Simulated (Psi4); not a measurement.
# NaCl (SMILES [Na][Cl]): HF/aug-cc-pVTZ

What is the vertical ionisation energy of NaCl at HF/aug-cc-pVTZ? 

The calculation is run with Psi4 1.11.

**Experimental background.**

The values below come from reference works and describe the free NaCl monomer, not the rock-salt crystal. As compiled figures, they suit a general check of a calculation better than a fine test. The equilibrium bond length is given as 2.36 Å [7] and, for Na³⁵Cl, as 236.1 pm [5], which agree within rounding. The rotational constant is 0.218 cm⁻¹ [9], as expected for the ³⁵Cl species at that distance. For the stretching vibration, the reference works give 366 cm⁻¹ [11] and, for Na³⁵Cl, 364.6 cm⁻¹ [5] and 380 cm⁻¹ [10]. The last is an old, rough figure and lies well above the usual harmonic wavenumber of about 365 cm⁻¹. The 364.6 cm⁻¹ value is labelled a fundamental [5], but it matches the harmonic constant; anharmonicity puts the true fundamental some 3 to 4 cm⁻¹ lower. It is therefore best compared with a calculated harmonic wavenumber.

The dipole moment is listed as 8.97 D [7], 9.00 D [8] and, for Na³⁵Cl, 30.05 × 10⁻³⁰ C m [5]; the last is equivalent to about 9.0 D. Bond energies depend on the dissociation limit chosen. Measured from the potential minimum, separation into Na⁺ and Cl⁻ takes 5.750 eV [4], whereas separation of Na³⁵Cl into neutral atoms takes 406 kJ/mol [5], or about 4.2 eV. The gap of about 1.5 eV is the ionisation energy of sodium less the electron affinity of chlorine, so the two figures are consistent. An experimental bond energy of 98 kcal/mol [6], about 410 kJ/mol, also fits the neutral limit. The first ionisation energy of the monomer is 8.92 ± 0.06 eV [1]. Its electron affinity is given as 0.727 ± 0.01 eV [2] and as 0.66 eV [3]; the lower figure is an older one, and the higher is to be preferred.

Sources

[1] a printed reference work, on gas-phase ionization energies and ion thermochemistry of chlorine compounds
[2] a printed reference work, on electron affinities of molecules and radicals
[3] a printed reference work, on molecular dipole moments, polarizabilities and electron affinities
[4] a printed reference work, on ionic bond model for alkali halide molecules
[5] a printed reference work, on ionic bonding in gas-phase alkali halide molecules
[6] a printed reference work, on polar covalence and bond energies of gaseous halides
[7] a printed reference work, on thermodynamic properties and molecular dipole moments tables
[8] a printed reference work, on bond lengths and dipole moments of small molecules
[9] a printed reference work, on rotational energy levels and spectroscopy of linear molecules
[10] a printed reference work, on molecular spectroscopy data for small molecules
[11] a printed reference work, on vibrational frequencies versus valence and coordination number

This is context; the session makes no direct comparison.

### Step 1. The molecule

NaCl: 2 atoms, total charge 0, spin state singlet. SMILES: `[Na][Cl]`. The shape is that of a PBE0-D4/def2-TZVP optimisation.

Bond lengths: Na1–Cl2 2.358 Å.

### Step 2. Energy and gradient at HF/aug-cc-pVTZ

Input file clna.json:

```json
{
 "schema_name": "qcschema_input",
 "schema_version": 1,
 "molecule": {
  "schema_name": "qcschema_molecule",
  "schema_version": 2,
  "symbols": ["Na", "Cl"],
  "geometry": [-1.87007297, 0.57466571, -0.97698841, 1.92581989, -0.68823825, 0.98454731],
  "molecular_charge": 0,
  "molecular_multiplicity": 1,
  "fix_symmetry": "c1"
 },
 "driver": "gradient",
 "model": {
  "method": "hf",
  "basis": "aug-cc-pVTZ"
 },
 "keywords": {
  "reference": "rhf",
  "puream": true,
  "e_convergence": 1e-09,
  "d_convergence": 1e-08,
  "scf_type": "pk"
 }
}
```

Run with:

```bash
$ psi4 --qcschema clna.json -n 1 --memory 1600MB
```

stdout:

```text
[...]
  Running in c1 symmetry.
[...]
  Nuclear repulsion =   41.970734349592057
[...]
  Multiplicity = 1
[...]
  Nalpha       = 14
  Nbeta        = 14
[...]
    Number of basis functions: 100
[...]
   @RHF iter   1:  -621.40295219861400   -4.63343e-01   2.90074e-03 ADIIS/DIIS
[...]
   @RHF iter   9:  -621.45472168046422   -4.67253e-11   8.43818e-09 DIIS
[...]
    Orbital Energies [Eh]
    ---------------------
    Doubly Occupied:
       1A   -104.703605     2A    -40.498840     3A    -10.428896
       4A     -7.895107     5A     -7.894798     6A     -7.894798
       7A     -2.820902     8A     -1.543740     9A     -1.543740
      10A     -1.543533    11A     -0.942207    12A     -0.369869
      13A     -0.353512    14A     -0.353512
[...]
  @RHF Final Energy:  -621.45472168046422
   => Energetics <=
    Nuclear Repulsion Energy =             41.9707343495920568
    One-Electron Energy =                -949.2767944307056496
    Two-Electron Energy =                 285.8513384006494107
    Total Energy =                       -621.4547216804642176
[...]
 Multipole Moments:
 ------------------------------------------------------------------------------------
     Multipole            Electronic (a.u.)      Nuclear  (a.u.)        Total (a.u.)
 ------------------------------------------------------------------------------------
 L = 1.  Multiply by 2.5417464519 to convert [e a0] to [Debye]
 Dipole X            :          0.0000000           -0.0000000            0.0000000
 Dipole Y            :         -0.0000000           -0.0000000           -0.0000000
 Dipole Z            :         -4.1385550            0.4742098           -3.6643453
 Magnitude           :                                                    3.6643453
[...]
  -Total Gradient:
     Atom            X                  Y                   Z
    ------   -----------------  -----------------  -----------------
       1       -0.000000000000     0.000000000000     0.005387294093
       2        0.000000000000    -0.000000000000    -0.005387294100
[...]
```

The result, in JSON:

```text
{
 "driver": "gradient",
 "model": {
  "method": "hf",
  "basis": "aug-cc-pVTZ"
 },
 "success": true,
 "return_result": [-1.0485982872800461e-16, 5.970801324377307e-17, 0.005387294092564066, 1.0485982872876241e-16, -5.970801324707682e-17, -0.005387294100495921],
 "properties": {
  "calcinfo_nbasis": 100,
  "calcinfo_nmo": 100,
  "calcinfo_nalpha": 14,
  "calcinfo_nbeta": 14,
  "calcinfo_natom": 2,
  "nuclear_repulsion_energy": 41.97073434959206,
  "return_energy": -621.4547216804642,
  "return_gradient": [-1.0485982872800461e-16, 5.970801324377307e-17, 0.005387294092564066, 1.0485982872876241e-16, -5.970801324707682e-17, -0.005387294100495921],
  "scf_one_electron_energy": -949.2767944307056,
  "scf_two_electron_energy": 285.8513384006494,
  "scf_dipole_moment": [2.8005852072772644e-15, -2.1316097293793691e-16, -3.664345257441613],
  "scf_total_energy": -621.4547216804642,
  "scf_total_gradient": [-1.0485982872800461e-16, 5.970801324377307e-17, 0.005387294092564066, 1.0485982872876241e-16, -5.970801324707682e-17, -0.005387294100495921],
  "scf_iterations": 9
 }
}
```

It took 32 s on 1 thread of Intel Xeon 6975P-C (Granite Rapids), shared host; peak memory 0.87 GiB.

### Step 3. The doublet cation, same level

Input file calc.dat:

```
memory 1.6 GB

molecule {
  1 2
  Na    -0.989600     0.304100    -0.517000
  Cl     1.019100    -0.364200     0.521000
  units angstrom
  symmetry c1
}

set basis aug-cc-pVTZ
set reference uhf
set puream true
set e_convergence 1e-09
set d_convergence 1e-08
set scf_type pk
set maxiter 200

e_tot, wfn = gradient("hf", return_wfn=True)
print_variables()
```

Run with:

```bash
$ psi4 -i calc.dat -o calc.out -n 1
```

calc.out:

```text
[...]
  Running in c1 symmetry.
[...]
  Nuclear repulsion =   41.970734265337235
[...]
  Multiplicity = 2
[...]
  Nalpha       = 14
  Nbeta        = 13
[...]
    Number of basis functions: 100
[...]
   @UHF iter   1:  -621.15179767366590   -2.12189e-01   1.19588e-03 DIIS/ADIIS
[...]
   @UHF iter   9:  -621.16115301123250   -3.25144e-11   8.29824e-09 DIIS
[...]
   @S^2 Observed:                7.600437278E-01
[...]
    Orbital Energies [Eh]
    ---------------------
    Alpha Occupied:
       1A   -105.103069     2A    -40.721036     3A    -10.826314
       4A     -8.311637     5A     -8.287246     6A     -8.286918
       7A     -3.040579     8A     -1.765849     9A     -1.763468
      10A     -1.763028    11A     -1.353853    12A     -0.793451
      13A     -0.730469    14A     -0.714671
    Alpha Virtual:
      15A     -0.155546    16A     -0.100063    17A     -0.096895
      18A     -0.085636    19A     -0.063852    20A     -0.049502
      21A     -0.049115    22A     -0.049074    23A     -0.048158
      24A     -0.046355    25A     -0.042239    26A     -0.039495
[...]
  @UHF Final Energy:  -621.16115301123250
   => Energetics <=
    Nuclear Repulsion Energy =             41.9707342653372351
    One-Electron Energy =                -940.3825090341910027
    Two-Electron Energy =                 277.2506217576213317
    Total Energy =                       -621.1611530112324999
  UHF NO Occupations:
  HONO-2 :   12  A 1.9996510
  HONO-1 :   13  A 1.9956624
[...]
 Multipole Moments:
 ------------------------------------------------------------------------------------
     Multipole            Electronic (a.u.)      Nuclear  (a.u.)        Total (a.u.)
 ------------------------------------------------------------------------------------
 L = 1.  Multiply by 2.5417464519 to convert [e a0] to [Debye]
 Dipole X            :          0.0000000           -0.0000000            0.0000000
 Dipole Y            :          0.0000000           -0.0000000            0.0000000
 Dipole Z            :         -2.6614883            0.4742098           -2.1872785
 Magnitude           :                                                    2.1872785
[...]
  -Total Gradient:
     Atom            X                  Y                   Z
    ------   -----------------  -----------------  -----------------
       1        0.000000000000    -0.000000000000     0.033917580340
       2       -0.000000000000     0.000000000000    -0.033917580338
[...]
```

Wall time 33 s (1 thread of Intel Xeon 6975P-C (Granite Rapids), shared host); peak memory 0.86 GiB.

### Step 4. Outcome

Level: HF/aug-cc-pVTZ.

| quantity | value |
| --- | --- |
| singlet NaCl: total energy | -621.45472 Eh |
| singlet NaCl: dipole moment | 9.31 D |
| singlet NaCl: HOMO energy | -9.62 eV |
| singlet NaCl: LUMO energy | -0.55 eV |
| singlet NaCl: HOMO–LUMO gap | 9.07 eV |
| singlet NaCl: largest force on an atom | 0.277 eV/Å |
| doublet cation: total energy | -621.16115 Eh |
| doublet cation: HOMO energy (highest over α and β) | -18.84 eV |
| doublet cation: LUMO energy (lowest over α and β) | -6.73 eV |
| doublet cation: ⟨S²⟩ | 0.760 |
| doublet cation: largest force on an atom | 1.744 eV/Å |
| vertical ionisation energy (to the doublet cation) | 7.988 eV |

**Reading.** The vertical ionisation energy comes to 7.99 eV (184 kcal/mol). The largest force (singlet NaCl) is 0.28 eV/Å: the shape isn't a stationary point for this species at this level. The negative HOMO energy of the first species, 9.62 eV, lies 1.63 eV above that difference.
